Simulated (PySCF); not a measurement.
# UAPF/pob-TZVP (C-PCM carbontetrachloride) run of B2 (SMILES B#B)

Wanted: a structure relaxation of B2. The job is set up through an ASE script.

The results are computed with PySCF 2.14.0.

1 further run of the same task is left out (set aside as unsound or not needed).

**1. The structure to begin with**

B2: 2 atoms, total charge 0, spin state triplet. SMILES: `B#B`. The coordinates come from a GFN2-xTB relaxation. The run starts from this shape.

Bond lengths: B1–B2 1.405 Å.

**2. A geometry optimisation at UAPF/pob-TZVP (C-PCM carbontetrachloride)**

File job.py:

```python
import pyscf.grad
from pyscf import gto, dft, solvent
from ase.optimize import LBFGS
from pyscf.pbc.tools.pyscf_ase import PySCF, ase_atoms_to_pyscf
from ase import Atoms

atoms = Atoms(['B', 'B'], positions=[
    [0.000000, 0.000000, 0.000000],
    [0.000000, 0.000000, 1.405120],
])

mol = gto.Mole()
mol.atom = ase_atoms_to_pyscf(atoms)
mol.max_memory = 1860
mol.verbose = 3
mol.spin = 2
mol.basis = 'pob-tzvp'
mol.build()

calc0 = dft.UKS(mol)
calc0.xc = 'apf'
calc0 = calc0.PCM()
calc0.with_solvent.method = 'C-PCM'
calc0.with_solvent.eps = 2.228
calc0.max_cycle = 100
atoms.calc = PySCF(method=calc0)

opt = LBFGS(atoms, trajectory='opt.traj')
converged = opt.run(fmax=0.02, steps=100)
print('converged:', converged)
print(atoms.get_positions().round(5))
e_ev = atoms.get_potential_energy()
print('energy %.6f eV' % e_ev)
```

Launch:

```sh
$ OMP_NUM_THREADS=1 python job.py
```

Q: Predict the results. Wanted: total energy at the end; dipole moment; HOMO energy; LUMO energy; bond length; solvent term in the energy; ⟨S²⟩.

Answer, from the run:

At UAPF/pob-TZVP (C-PCM carbontetrachloride):

| quantity | value |
| --- | --- |
| total energy at the end | -49.23654 Eh |
| dipole moment | 0.00 D |
| HOMO energy (highest over α and β) | -4.77 eV |
| LUMO energy (lowest over α and β) | -1.63 eV |
| bond length | 1.549 Å |
| solvent term in the energy | 0.0 kJ/mol |
| ⟨S²⟩ | 2.005 |

At the final geometry: Bond lengths: B1–B2 1.549 Å. The optimisation took 3 steps and changed the energy by -0.385 eV.

**Sources of the measured values.**

Diboron, B₂: measured properties of the free molecule

The values refer to gaseous B₂ in its triplet ground state, X ³Σg⁻, and all are taken from reference works. The bond length is given as 1.59 Å [1] and, for the equilibrium distance, as 1.589 Å [2]; the two agree to within rounding. The rotational constant Bₑ, from electronic spectroscopy, is 1.212 cm⁻¹ [4]. With the mass of ¹¹B it corresponds to the same bond length, so it is best compared with a calculation for ¹¹B₂. The harmonic stretching wavenumber ωₑ is 1051.3 cm⁻¹, also from electronic spectroscopy [4], and appears elsewhere as 1051 cm⁻¹ [3]. Anharmonicity has been removed from it, so its counterpart is a computed harmonic wavenumber, not a computed fundamental.

The bond strength is known much less closely. A bond enthalpy of 290 kJ/mol is given for B₂ → 2 B [5], a rounded textbook figure. Two older values are a dissociation energy of 3.0 ± 0.5 eV [1], which is also about 290 kJ/mol, and a D₀ of 276 ± 21 kJ/mol [6]. The three agree within the stated uncertainties, which are too wide to discriminate between calculations of good quality.

Sources

[1] a printed reference work, on molecular orbitals and bonding in diatomic molecules
[2] a printed reference work, on semiempirical orbital calculations compared with observed diatomic molecules
[3] a printed reference work, on vibrational spectra of diatomic molecules
[4] a printed reference work, on spectroscopic constants of diatomic molecules
[5] a printed reference work, on molecular orbitals of second-row diatomic molecules
[6] a printed reference work, on spatial-energy parameters and molecular dissociation energies

Cost: the PySCF run behind this (2 atoms in its input) took 8.7 s of wall time on one thread of Arm Neoverse V1. The host was shared with other jobs, which can slow a run.
